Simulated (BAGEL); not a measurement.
**HF/STO-3G (density fitting with cc-pvqz-jkfit) run of BBr3 (boron tribromide)**

Aim: the energy change on altering one bond length of BBr3 (boron tribromide) at HF/STO-3G (density fitting with cc-pvqz-jkfit), from 2 runs. 

Program for the calculation: BAGEL 1.2.2.

2 further runs of the same task are left out: 1 that didn't finish, 1 set aside as unsound or not needed. Runs told in other sessions of the task aren't counted.

**What is known from experiment.**

The ionisation energies given here for four of the valence orbitals were measured by ultraviolet photoelectron spectroscopy of the gas and are taken from a reference compilation. The first ionisation, from 1a₂′, has an adiabatic energy of 10.51 ± 0.02 eV and a vertical energy of 10.65 ± 0.02 eV [1]. For 3e′ the corresponding values are 11.13 ± 0.03 and 11.36 ± 0.03 eV, for 1a₂″ 12.89 ± 0.04 and 13.18 ± 0.01 eV, and for 2a₁′ 16.63 ± 0.05 and 16.74 ± 0.01 eV [1]. Among these four, the gap between adiabatic and vertical energies is widest for 1a₂″, at 0.29 eV, and narrowest for 2a₁′, at 0.11 eV. Vertical energies correspond to a cation held at the geometry of the neutral molecule, adiabatic ones to a relaxed cation.

Gas electron diffraction gives a B–Br bond length of 1.893 Å, as compiled in a reference work [5]. Another compilation lists 1.87 ± 0.02 Å for the gas [4], an older value that lies slightly below the usual 1.89 Å. The diffraction distance is averaged over vibrations, which makes it longer than the equilibrium distance by several thousandths of an ångström.

Compiled thermochemical data give a standard molar enthalpy of formation of −205.6 kJ/mol for the gas [3]. An older compiled value, −44.6 kcal/mol at 25 °C [2], is less negative by about 19 kJ/mol and is out of line with the modern figure of about −49 kcal/mol. For a calculation that reaches this quantity through atomisation energies, spin–orbit coupling in the free bromine atoms matters more than that difference: leaving it out makes the formation enthalpy too negative by roughly 44 kJ/mol for the three atoms.

Sources

[1] a printed reference work, on ultraviolet photoelectron ionization energies of small molecules
[2] a printed reference work, on standard heats of formation of inorganic compounds
[3] a printed reference work, on standard thermodynamic data of inorganic and organic substances
[4] a printed reference work, on bond lengths and angles of inorganic molecules
[5] a printed reference work, on gas-phase structures of small inorganic molecules

This is context; the session makes no direct comparison.

### Step 1. The structure to begin with

BBr3: 4 atoms, total charge 0, spin state singlet. SMILES: `BrB(Br)Br`. Geometry: relaxed at PBE0-D4/def2-TZVP.

Bond lengths: Br1–B2 1.896 Å, B2–Br3 1.896 Å, B2–Br4 1.896 Å. Angles: Br1–B2–Br3 120.0°, Br1–B2–Br4 120.0°, Br3–B2–Br4 120.0°.

### Step 2. The energy at HF/STO-3G (density fitting with cc-pvqz-jkfit)

job.json reads:

```json
{ "bagel": [

{
  "title": "molecule",
  "basis": "sto-3g",
  "df_basis": "cc-pvqz-jkfit",
  "angstrom": true,
  "geometry": [
    { "atom": "Br", "xyz": [      -1.541210,      -0.941020,       0.579090 ] },
    { "atom": "B", "xyz": [       0.000010,       0.000000,       0.000000 ] },
    { "atom": "Br", "xyz": [       1.704030,      -0.448850,       0.700740 ] },
    { "atom": "Br", "xyz": [      -0.162830,       1.389870,      -1.279830 ] }
  ]
},

{
  "title": "hf"
},

{
  "title": "print",
  "file": "orbitals.molden",
  "orbitals": true
}

]}
```

On the command line:

```sh
$ BAGEL_NUM_THREADS=1 BAGEL job.json > job.out
```

The program printed:

```text
* using 1 threads per process

  ===============================================================
  ===============================================================

  *** Geometry ***

  { "atom" : "Br", "xyz" : [     -2.912465,     -1.778270,      1.094322 ] },
  { "atom" : "B", "xyz" : [      0.000019,      0.000000,      0.000000 ] },
  { "atom" : "Br", "xyz" : [      3.220150,     -0.848204,      1.324207 ] },
  { "atom" : "Br", "xyz" : [     -0.307704,      2.626474,     -2.418528 ] },

  Number of auxiliary basis functions:      760

  Since a DF basis is specified, we compute 2- and 3-index integrals:
    o Being stored without compression. Storage requirement is 0.021 GB

  Number of basis functions:       59
  Number of electrons      :      110

    * METHOD: MOLECULE                             0.62

  *** RHF ***

  === Nuclear Repulsion ===
   738.5731828618

      * DIIS with orbital gradients will be used.

  === RHF iteration (sto-3g) ===
      0      -7658.33994664          0.00985723           0.27
      1      -7658.44786765          0.00518972           0.27
      2      -7658.47858196          0.00039251           0.26
      3      -7658.47893432          0.00003223           0.27
      4      -7658.47893694          0.00001431           0.26
      5      -7658.47893759          0.00000146           0.26
      6      -7658.47893759          0.00000003           0.26
      7      -7658.47893759          0.00000000           0.26
    * SCF iteration converged.

    * Permanent dipole moment:
           (   -0.000033,     0.000002,    -0.000005) a.u.

    * METHOD: HF                                   2.48

    * METHOD: PRINT                                0.01

  ===============================================================
```

Run time: 3.3 s. Hardware: 1 thread of Arm Neoverse V2, shared host; peak memory 0.17 GiB.

### Step 3. The distorted shape at the same level

calc.json reads:

```json
{ "bagel": [

{
  "title": "molecule",
  "basis": "sto-3g",
  "df_basis": "cc-pvqz-jkfit",
  "angstrom": true,
  "geometry": [
    { "atom": "Br", "xyz": [   -3.390661,   -2.070236,    1.273993 ] },
    { "atom": "B", "xyz": [    0.000010,    0.000000,    0.000000 ] },
    { "atom": "Br", "xyz": [    1.704030,   -0.448850,    0.700740 ] },
    { "atom": "Br", "xyz": [   -0.162830,    1.389870,   -1.279830 ] }
  ]
},
{ "title": "hf" },
{ "title": "print", "file": "orbitals.molden", "orbitals": true }

]}
```

On the command line:

```sh
$ BAGEL_NUM_THREADS=1 BAGEL calc.json > calc.out
```

The program printed:

```text
* using 1 threads per process

  ===============================================================
  ===============================================================

  *** Geometry ***

  { "atom" : "Br", "xyz" : [     -6.407421,     -3.912179,      2.407498 ] },
  { "atom" : "B", "xyz" : [      0.000019,      0.000000,      0.000000 ] },
  { "atom" : "Br", "xyz" : [      3.220150,     -0.848204,      1.324207 ] },
  { "atom" : "Br", "xyz" : [     -0.307704,      2.626474,     -2.418528 ] },

  Number of auxiliary basis functions:      760

  Since a DF basis is specified, we compute 2- and 3-index integrals:
    o Being stored without compression. Storage requirement is 0.021 GB

  Number of basis functions:       59
  Number of electrons      :      110

    * METHOD: MOLECULE                             0.61

  *** RHF ***

  === Nuclear Repulsion ===
   558.3324694654

      * DIIS with orbital gradients will be used.

  === RHF iteration (sto-3g) ===
      0      -7657.93082387          0.01039114           0.27
      1      -7654.61694365          0.01987270           0.26
      2      -7658.04521900          0.00627312           0.26
      3      -7658.10619261          0.00174817           0.26
      4      -7658.11131468          0.00620625           0.26
      5      -7658.09641124          0.00648283           0.26
      6      -7658.07947047          0.00700480           0.26
      7      -7658.14582563          0.00368596           0.26
      8      -7658.16125541          0.00187650           0.26
      9      -7658.16645744          0.00015633           0.26
     10      -7658.16649459          0.00004853           0.26
     11      -7658.16649856          0.00000399           0.26
     12      -7658.16649859          0.00000094           0.26
     13      -7658.16649859          0.00000011           0.26
     14      -7658.16649859          0.00000003           0.26
     15      -7658.16649859          0.00000001           0.26
     16      -7658.16649859          0.00000000           0.26
    * SCF iteration converged.

    * Permanent dipole moment:
           (   -2.248753,    -1.373004,     0.844923) a.u.

    * METHOD: HF                                   4.82

    * METHOD: PRINT                                0.01

  ===============================================================
```

It took 5.7 s on 1 thread of Arm Neoverse V2, shared host; peak memory 0.17 GiB.

### Step 4. Results

At HF/STO-3G (density fitting with cc-pvqz-jkfit):

| quantity | value |
| --- | --- |
| first shape: total energy | -7658.47894 Eh |
| first shape: dipole moment | 0.00 D |
| first shape: HOMO energy | -8.94 eV |
| first shape: LUMO energy | 5.19 eV |
| first shape: HOMO–LUMO gap | 14.13 eV |
| distorted shape: total energy | -7658.16650 Eh |
| distorted shape: dipole moment | 7.03 D |
| distorted shape: HOMO energy | -4.24 eV |
| distorted shape: LUMO energy | -0.17 eV |
| distorted shape: HOMO–LUMO gap | 4.07 eV |
| energy change with the Br1–B2 bond stretched from 1.896 to 4.172 Å | 8.502 eV |

In words: With the Br1–B2 bond stretched from 1.896 to 4.172 Å the energy rises by 8.50 eV (820 kJ/mol). The first shape isn't relaxed at this level, so the change isn't measured from a minimum. A restricted reference can't describe the breaking bond well at this length. The minimal basis adds a large error of its own.
